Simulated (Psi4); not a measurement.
**MgF2 (SMILES [F][Mg][F]) at M06-2X/def2-QZVPPD (density fitting, sweep point 7)**

What is the vertical ionisation energy of MgF2 at M06-2X/def2-QZVPPD (density fitting, sweep point 7)? The job is set up through a Python script.

The results are computed with Psi4 1.11.

**Experimental background.**

All the values below are compiled ones from reference works, and they serve as general checks rather than fine tests.

The standard enthalpy of formation of the gas from the elements is given as −723.5 kJ/mol [1]. An older compiled value, −182.9 kcal/mol at 298.15 K [2], is about 40 kJ/mol more negative. The first is the better reference, since it lies close to the modern value of about −174 kcal/mol and the second does not.

The mean Mg–F bond energy is listed as 131.3 kcal/mol [5]. This is half the energy of separating the molecule into atoms, not the energy needed to remove the first fluorine. It is also an old figure, some 8 kcal/mol above what modern thermochemistry gives.

The Mg–F bond length is 177 pm in the isolated molecule [6], an older value from electron diffraction at high temperature. It is suited only to a check to within a few picometres, and thermal motion makes it longer than the calculated equilibrium distance.

Two sets of vibrational frequencies refer to molecules held in a matrix. One, listed for a linear molecule, has the symmetric stretch at 550, the bend at 249 and the antisymmetric stretch at 842 cm⁻¹ [3]. The other, listed for a bent molecule, has 477, 240 and 840 cm⁻¹ [4]. The bent geometry, the 477 cm⁻¹ assignment and the assignment of the bend have all been disputed, so the antisymmetric stretch is the most useful of the three for comparison. Anharmonicity and the interaction with the matrix both tend to place its observed band below the harmonic frequency calculated for the free molecule.

Sources

[1] a printed reference work, on thermodynamic data and electrode potentials of magnesium compounds
[2] a printed reference work, on thermodynamic tables of gaseous halides and elements
[3] a printed reference work, on vibrational frequencies of triatomic metal halide molecules
[4] a printed reference work, on vibrational frequencies of triatomic metal halides
[5] a printed reference work, on polar covalence and bond energies of gaseous halides
[6] a printed reference work, on bonding and geometry of period 3 fluorides

This is context; the session makes no direct comparison.

**1. The structure to begin with**

The species is MgF2 (3 atoms), meant as a singlet with charge 0. As SMILES, `[F][Mg][F]`. The coordinates come from a PBE0-D4/def2-TZVP relaxation.

Bond lengths: F1–Mg2 1.746 Å, Mg2–F3 1.746 Å. Angles: F1–Mg2–F3 180.0°.

**2. The energy at M06-2X/def2-QZVPPD (density fitting, sweep point 7)**

Input file f2mg.py:

```python
import psi4

psi4.set_memory('1600 MB')
psi4.set_num_threads(1)
psi4.set_output_file('run.log', False)

geom = psi4.geometry("""
0 1
F     -1.414800     0.734800    -0.700800
Mg    -0.003600    -0.021600    -0.004400
F      1.407500    -0.778000     0.691900
symmetry c1
""")

psi4.set_options({
    'basis': 'def2-QZVPPD',
    'puream': True,
    'scf_type': 'df',
    'dft_radial_points': 99,
    'dft_spherical_points': 590,
})

energy_value = psi4.energy("m06-2x", molecule=geom)
print(f'm06-2x energy: {energy_value:.10f} Eh')
```

Run with:

```bash
python f2mg.py
```

run.log:

```text
[...]
  Running in c1 symmetry.
[...]
  Nuclear repulsion =   77.741575511207913
[...]
  Multiplicity = 1
[...]
  Nalpha       = 15
  Nbeta        = 15
[...]
    Number of basis functions: 195
[...]
   @DF-RKS iter   1:  -399.73206718465480   -8.88974e-01   3.96157e-03 DIIS/ADIIS
[...]
   @DF-RKS iter   6:  -399.92450244939397   -4.15572e-07   7.22548e-07 DIIS
[...]
    Orbital Energies [Eh]
    ---------------------
    Doubly Occupied:
       1A    -47.608627     2A    -25.157233     3A    -25.157216
       4A     -3.359355     5A     -2.054757     6A     -2.054757
       7A     -2.049996     8A     -1.230869     9A     -1.224938
      10A     -0.489703    11A     -0.469175    12A     -0.456106
      13A     -0.456106    14A     -0.454355    15A     -0.454355
[...]
  @DF-RKS Final Energy:  -399.92450244939397
   => Energetics <=
    Nuclear Repulsion Energy =             77.7415755112079125
    One-Electron Energy =                -715.2299731651432921
    Two-Electron Energy =                 255.4711388671302075
    DFT Exchange-Correlation Energy =     -17.9072436625887832
    Empirical Dispersion Energy =           0.0000000000000000
    VV10 Nonlocal Energy =                  0.0000000000000000
    Total Energy =                       -399.9245024493939695
[...]
 Multipole Moments:
 ------------------------------------------------------------------------------------
     Multipole            Electronic (a.u.)      Nuclear  (a.u.)        Total (a.u.)
 ------------------------------------------------------------------------------------
 L = 1.  Multiply by 2.5417464519 to convert [e a0] to [Debye]
 Dipole X            :          0.0000476            0.0000175            0.0000651
 Dipole Y            :          0.0000570            0.0000209            0.0000779
 Dipole Z            :          0.0001588            0.0000446            0.0002033
 Magnitude           :                                                    0.0002273
[...]
```

Standard output:

```text
m06-2x energy: -399.9245024494 Eh
```

Run time: 22 s. Hardware: 1 thread of AMD EPYC 7R43 (Zen 3), shared host; peak memory 1.1 GiB.

**3. The doublet cation**

Input file run.py:

```python
import psi4

psi4.set_memory('1600 MB')
psi4.set_num_threads(1)
psi4.core.set_output_file('psi4.out', False)

mol = psi4.geometry("""
1 2
F     -1.414800     0.734800    -0.700800
Mg    -0.003600    -0.021600    -0.004400
F      1.407500    -0.778000     0.691900
symmetry c1
""")

psi4.set_options(dict(reference='uks', puream=True, scf_type='df', dft_radial_points=99, dft_spherical_points=590, maxiter=150))

E, wfn = psi4.energy('m06-2x/def2-QZVPPD', molecule=mol, return_wfn=True)
print(f'total energy {E:.8f} hartree = {E * 27.211386:.5f} eV')
```

Run with:

```bash
python run.py
```

psi4.out:

```text
[...]
  Running in c1 symmetry.
[...]
  Nuclear repulsion =   77.741575511207913
[...]
  Multiplicity = 2
[...]
  Nalpha       = 15
  Nbeta        = 14
[...]
    Number of basis functions: 195
[...]
   @DF-UKS iter   1:  -399.38166089561321   -5.38568e-01   1.92047e-03 ADIIS/DIIS
[...]
   @DF-UKS iter  10:  -399.42308329444114   -2.48553e-08   7.99906e-07 DIIS
[...]
   @S^2 Observed:                7.621048380E-01
[...]
    Orbital Energies [Eh]
    ---------------------
    Alpha Occupied:
       1A    -47.904183     2A    -25.532051     3A    -25.531877
       4A     -3.652632     5A     -2.346889     6A     -2.346601
       7A     -2.346534     8A     -1.594553     9A     -1.588725
      10A     -0.838775    11A     -0.838525    12A     -0.832188
      13A     -0.815522    14A     -0.799804    15A     -0.799399
    Alpha Virtual:
      16A     -0.277321    17A     -0.197841    18A     -0.190016
      19A     -0.118788    20A     -0.091065    21A     -0.084278
      22A     -0.083722    23A     -0.061720    24A     -0.059662
      25A     -0.055504    26A     -0.055105    27A     -0.044565
[...]
  @DF-UKS Final Energy:  -399.42308329444114
   => Energetics <=
    Nuclear Repulsion Energy =             77.7415755112079125
    One-Electron Energy =                -705.4719306340932690
    Two-Electron Energy =                 246.0169714664236835
    DFT Exchange-Correlation Energy =     -17.7096996379794653
    Empirical Dispersion Energy =           0.0000000000000000
    VV10 Nonlocal Energy =                  0.0000000000000000
    Total Energy =                       -399.4230832944411418
[...]
 Multipole Moments:
 ------------------------------------------------------------------------------------
     Multipole            Electronic (a.u.)      Nuclear  (a.u.)        Total (a.u.)
 ------------------------------------------------------------------------------------
 L = 1.  Multiply by 2.5417464519 to convert [e a0] to [Debye]
 Dipole X            :          0.0000380            0.0000175            0.0000555
 Dipole Y            :          0.0000445            0.0000209            0.0000653
 Dipole Z            :         -0.0010062            0.0000446           -0.0009617
 Magnitude           :                                                    0.0009655
[...]
```

Standard output:

```text
total energy -399.42308329 hartree = -10868.85570 eV
```

It took 54 s on 1 thread of AMD EPYC 7R43 (Zen 3), shared host; peak memory 1.1 GiB.

**4. Results**

At M06-2X/def2-QZVPPD (density fitting, sweep point 7):

```
                                          quantity          value
                        singlet MgF2: total energy  -399.92450 Eh
                       singlet MgF2: dipole moment         0.00 D
                         singlet MgF2: HOMO energy      -12.36 eV
                         singlet MgF2: LUMO energy       -1.27 eV
                       singlet MgF2: HOMO–LUMO gap       11.09 eV
                      doublet cation: total energy  -399.42308 Eh
doublet cation: HOMO energy (highest over α and β)      -17.46 eV
 doublet cation: LUMO energy (lowest over α and β)      -15.15 eV
                              doublet cation: ⟨S²⟩          0.762
vertical ionisation energy (to the doublet cation)      13.644 eV
```

**Reading.** Removing an electron at fixed nuclei costs 13.64 eV (315 kcal/mol). The negative HOMO energy of the first species, 12.36 eV, lies 1.28 eV below that difference.
